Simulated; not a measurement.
**SnTe (rocksalt): exact exchange against the cheap answer**

Aim: see how the gap and pressure of SnTe (rocksalt) move with the amount and range of exact exchange, and what each run costs.

Method: DFT at several levels, plane waves, PAW.

2 further runs of the same task are left out: 2 for a known fault of the program. Runs told in other sessions of the task aren't counted.

### 1 The starting structure

Symmetry: Fm-3m, No. 225, cubic system. The conventional cell has a = 6.313 Å, b = 6.313 Å, c = 6.313 Å, α = 90.00°, β = 90.00°, γ = 90.00°. Sn (site symmetry m-3m) is surrounded by 6 Te at 3.16 Å. Te (site symmetry m-3m) has 6 Sn at 3.16 Å in its first shell of neighbours.

Structure file:

```
Sn Te
1.0
     0.00000    3.15650    3.15650
     3.15650    0.00000    3.15650
     3.15650    3.15650    0.00000
Sn Te
1 1
Cartesian
  3.1565 3.1565 3.1565
  0.0000 0.0000 0.0000
```

An earlier run on this cell at PBE gave 1.98 GPa at 31.450 Å³/atom (6×6×6 mesh), mesh gap 0.08 eV.

All runs below keep this geometry.

Levels to run, all on a 6×6×6 mesh: PBE; HSE06 form (fraction 0.1); r²SCANh; HSE06 form (fraction 0.35, screening 0.1 Å⁻¹); HSE06 form (screening 0.3 Å⁻¹). Hardware: 4 threads of Arm Neoverse V1, shared host.

### 2 PBE

File input.yaml:

```yaml
crystal:
  lattice:
    - [0.0, 3.1565012282, 3.1565012282]
    - [3.1565012282, 0.0, 3.1565012282]
    - [3.1565012282, 3.1565012282, 0.0]
  atoms:
    - { symbol: Sn, position: [0.5, 0.5, 0.5] }
    - { symbol: Te, position: [0.0, 0.0, 0.0] }
basis:
  ecutwfc: 420
  ecutrho_ratio: 4
kpoints:
  mp_grid: { grid: [6, 6, 6] }
hamiltonian:
  xc: pbe
scf:
  occupations: { method: gaussian, width: 0.05 }
output:
  forces: true
  stress: true
  eigenvalues: true
  populations: true
  write_density: true
  write_potential: true
  elf: true
  volumetric_format: npy
```

Run with:

```console
$ dft run input.yaml --threads 4 --pin off --max-ram 8192MiB --backend cpu --events-out ev --progress --plain --runs-dir out
```

After this run come: HSE06 form (fraction 0.1); r²SCANh; HSE06 form (fraction 0.35, screening 0.1 Å⁻¹); HSE06 form (screening 0.3 Å⁻¹).

What does the calculation give? Wanted: for each run, exact exchange; change of gap; pressure.

The runs gave:

| level | exact exchange | gap on the mesh (eV) | change of gap (eV) | pressure (GPa) | wall time | CPU time |
| --- | --- | --- | --- | --- | --- | --- |
| PBE | 0.00 | 0.08 | 0 | 2.0 | 0.68 s | 2.1 s |
| HSE06 form (fraction 0.1) | 0.10 | metal | -0.08 | 1.6 | 22 s | 78 s |
| r²SCANh | 0.10 | 0.31 | +0.23 | 1.3 | 31 s | 1.9 min |
| HSE06 form (fraction 0.35, screening 0.1 Å⁻¹) | 0.35 | 0.50 | +0.42 | 0.7 | 23 s | 83 s |
| HSE06 form (screening 0.3 Å⁻¹) | 0.25 | 0.07 | -0.01 | 1.2 | 20 s | 74 s |

Changes count from PBE. Times are on 4 threads of Arm Neoverse V1, shared host; the hybrid runs also made densities of states.

Against 0.08 eV at PBE, the runs with exact exchange give zero (HSE06 form (fraction 0.1)) to 0.50 eV (HSE06 form (fraction 0.35, screening 0.1 Å⁻¹)). The pressure spans 0.7 to 2.0 GPa, negative where a level wants a smaller cell on this coarse mesh, whose own error is in all of them. «metal» means no gap on the mesh; bands that overlap can still move apart without opening one. The median run with exact exchange took 39 times the CPU time of the cheap one. The cutoffs differ: 500 eV for r²SCANh, 420 eV otherwise. Measured gap of SnTe: 0.18 eV (direct; 300 K; a printed reference work, textbook). This calculation gives 0.50 eV (+177.3 %). That is the widest gap here, from HSE06 form (fraction 0.35, screening 0.1 Å⁻¹), over a coarse mesh. Gaps are over this coarse mesh alone, and total energies of different levels can't be compared. The program warned that the SCF threshold is loose for the stress of this hybrid run.

Spin-orbit coupling is left out, though the cell holds Sn, Te; it can move the gap. Real SnTe has a narrow gap, which semilocal functionals close or nearly close; near the undistorted cell a metallic reading is the functional's, not the solid's.

**Sources of the measured values.**

A printed reference work, textbook reports, for a bulk crystal of SnTe at 300 K: band gap 0.18 eV (direct).
